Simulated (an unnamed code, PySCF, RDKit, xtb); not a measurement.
# KI: a search for the lowest isomer, part 2 of 2

Given the formula KI and nothing else, which arrangement of the atoms is the most stable in the gas at 298.15 K, and what are its properties?

xtb, the unnamed code and PySCF; isolated molecules.

### 14 The cation at the same geometry (PBE0/def2-TZVPD)

input.yaml reads:

```yaml
crystal:
  periodic: [false, false, false]
  atoms:
    - {symbol: I, position_ang: [0.000000, 0.000000, -1.542023]}
    - {symbol: K, position_ang: [0.000000, 0.000000, 1.542023]}
basis:
  gaussian:
    orbitals: def2-TZVPD
total_charge: 1
magnetization:
  spin_polarized: true
  initial_magnetization: 1
hamiltonian:
  xc: pbe0
```

Started as:

```
$ dft run input.yaml --threads 1 --pin off --max-ram 2610MiB --events-out events.jsonl --progress --plain --runs-dir runs
```

The program printed:

```text
Warning: RAYON_NUM_THREADS=1 ignored (pool sized by the plan → 1); use --threads N
Functional definition: PBE0
  name "PBE0"
  parameter a = 0.25
  parameter kappa = 0.804
  parameter beta = 0.06672455060314922
  exchange = (1 - a)*pbe_x(kappa = kappa, mu = beta*pi^2/3) + a*exact_x
  correlation = pbe_c(beta = beta)
834 factors; their error is unknown
mean field evaluation 1: about -24414.3438 eV, gradient 1.7e1 eV
mean field evaluation 2: about -24415.1965 eV, gradient 1.4e1 eV
mean field evaluation 4: about -24415.7821 eV, gradient 1.3e-1 eV
mean field evaluation 8: about -24416.1093 eV, gradient 6.4e-2 eV
mean field evaluation 16: about -24416.1093 eV, gradient 3.3e-5 eV
mean field -24416.10933528 eV, -897.2754682383 hartree, gradient 2.0e-5 eV, S^2 0.753409; 1 other end points of the search recorded, 0 dependent functions left out
reference -24416.10936375 eV, -897.2754692843 hartree; 22, 21 occupied and 73, 74 virtual orbitals, 834 factors
Total energy: -24416.10936375 eV, -897.2754692843 hartree
```

Run time: 23 s. Hardware: 1 thread of AMD EPYC (Zen 3), shared host.

Difference from the parent: 7.70 eV.

### 15 The anion at the same geometry (PBE0/def2-TZVPD)

input.yaml reads:

```yaml
crystal:
  periodic: [false, false, false]
  atoms:
    - {symbol: I, position_ang: [0.000000, 0.000000, -1.542023]}
    - {symbol: K, position_ang: [0.000000, 0.000000, 1.542023]}
basis:
  gaussian: {orbitals: def2-TZVPD}
total_charge: -1
magnetization: {spin_polarized: true, initial_magnetization: 1}
hamiltonian: {xc: {name: PBE0}}
scf: {lower_state_search: off}
```

Started as:

```
$ dft run input.yaml --threads 1 --pin off --max-ram 2610MiB --events-out events.jsonl --progress --plain --runs-dir runs
```

The program printed (excerpt; [...] marks lines left out):

```text
Warning: RAYON_NUM_THREADS=1 ignored (pool sized by the plan → 1); use --threads N
[... 2 set-up lines as earlier in the session ...]
[...]
834 factors; their error is unknown
[...]
mean field -24424.55435781 eV, -897.5858170920 hartree, gradient 6.7e-6 eV, S^2 0.750058; 0 other end points of the search recorded, 0 dependent functions left out
reference -24424.55438800 eV, -897.5858182015 hartree; 23, 22 occupied and 72, 73 virtual orbitals, 834 factors
Total energy: -24424.55438800 eV, -897.5858182015 hartree
Checks for a lower state left out: stability, starts, cluster_reference, orbital_swaps, neighbouring_geometries, increment
```

It took 6.3 s on 1 thread of AMD EPYC (Zen 3), shared host.

Parent less the species with the added electron: 0.74 eV.

### 16 The triplet at the same geometry (PBE0/def2-TZVPD)

input.yaml reads:

```yaml
crystal:
  periodic: [false, false, false]
  atoms:
    - symbol: I
      position_ang: [0.000000, 0.000000, -1.542023]
    - symbol: K
      position_ang: [0.000000, 0.000000, 1.542023]
basis:
  gaussian:
    orbitals: def2-TZVPD
magnetization:
  spin_polarized: true
  initial_magnetization: 2
hamiltonian:
  xc: pbe0
```

Started as:

```
$ dft run input.yaml --threads 1 --pin off --max-ram 2610MiB --events-out events.jsonl --progress --plain --runs-dir runs
```

The program printed (excerpt; [...] marks lines left out):

```text
Warning: RAYON_NUM_THREADS=1 ignored (pool sized by the plan → 1); use --threads N
[... 7 set-up lines as earlier in the session ...]
834 factors; their error is unknown
mean field evaluation 1: about -24419.5735 eV, gradient 5.1e0 eV
mean field evaluation 2: about -24419.6847 eV, gradient 3.5e0 eV
mean field evaluation 4: about -24419.7208 eV, gradient 1.3e-1 eV
mean field evaluation 8: about -24420.0487 eV, gradient 2.0e-1 eV
mean field evaluation 16: about -24420.0488 eV, gradient 2.7e-5 eV
mean field -24420.04877140 eV, -897.4202398454 hartree, gradient 5.9e-6 eV, S^2 2.003383; 1 other end points of the search recorded, 0 dependent functions left out
reference -24420.04880812 eV, -897.4202411947 hartree; 23, 21 occupied and 72, 74 virtual orbitals, 834 factors
Total energy: -24420.04880812 eV, -897.4202411947 hartree
```

Run time: 26 s. Hardware: 1 thread of AMD EPYC (Zen 3), shared host.

It lies 3.76 eV above the singlet.

### 17 Stability of the closed-shell solution (PBE0/def2-SVP)

start.xyz reads:

```xyz
2

I      0.000000     0.000000    -1.542023
K      0.000000     0.000000     1.542023
```

job.py reads:

```python
# [K][I]
from pyscf import gto, dft

mol = gto.M(
    atom='start.xyz',
    max_memory=1860,
    ecp={'I': 'def2-svp'},
    basis='def2-svp',
    charge=0,
    spin=0,
    verbose=3,
)

mf = dft.RKS(mol)
mf.xc = 'pbe0'
mf = mf.density_fit(auxbasis='def2-universal-jkfit')
mf.grids.level = 3
mf.max_cycle = 100
mf.kernel()
if not mf.converged:
    mf = mf.newton().run(mf.mo_coeff, mf.mo_occ)

etot = mf.e_tot
print('Final energy', etot)
mo_i, mo_e, stable_i, stable_e = mf.stability(internal=True, external=True, return_status=True)
print('stable: internal', stable_i, 'external', stable_e)
```

Started as:

```
$ OMP_NUM_THREADS=1 python job.py
```

The program printed:

```text
converged SCF energy = -897.470322924097
Final energy -897.470322924097
<class 'pyscf.df.df_jk.DFRKS'> wavefunction is stable in the internal stability analysis
<class 'pyscf.df.df_jk.DFRKS'> wavefunction is stable in the real -> complex stability analysis
<class 'pyscf.df.df_jk.DFRKS'> wavefunction is stable in the RHF/RKS -> UHF/UKS stability analysis
stable: internal True external True
```

### 18 Results

This closing draws on all 2 parts.

```
                                                      quantity                                                                  value
                                        lowest structure found                                                   [K][I], singlet, C∞v
                                                        funnel  3 starts, 1 minima at GFN2-xTB, 2 screening runs, 2 relaxed, 1 ranked
harmonic wavenumbers, lowest and highest (r2SCAN-D4/def2-TZVP)                                                       181 and 181 cm⁻¹
                           rotational constants, same geometry                                                            0.0593 cm⁻¹
                               dipole moment (PBE0/def2-TZVPD)                                                                11.11 D
                                 HOMO energy (PBE0/def2-TZVPD)                                                               -5.48 eV
                                 LUMO energy (PBE0/def2-TZVPD)                                                               -1.53 eV
                               HOMO–LUMO gap (PBE0/def2-TZVPD)                                                                3.95 eV
                         lowest excitation (TD-PBE0/def2-SVPD)                                                    3.08 eV (f = 0.011)
           lowest triplet excitation, same level, Tamm-Dancoff                                                                3.03 eV
                                    vertical ionisation energy                                                                7.70 eV
                                    vertical electron affinity                                                                0.74 eV
                                 vertical triplet less singlet                                                               +3.76 eV
```

What this shows: The lowest structure found is `[K][I]`. Spin-orbit coupling, which matters for elements this heavy, is left out. A measured dipole moment is 10.82 D (a printed reference work, textbook). The calculated dipole moment of 11.11 D is off by +0.29 D. Two atoms have one connectivity; only another electronic state could lie lower.
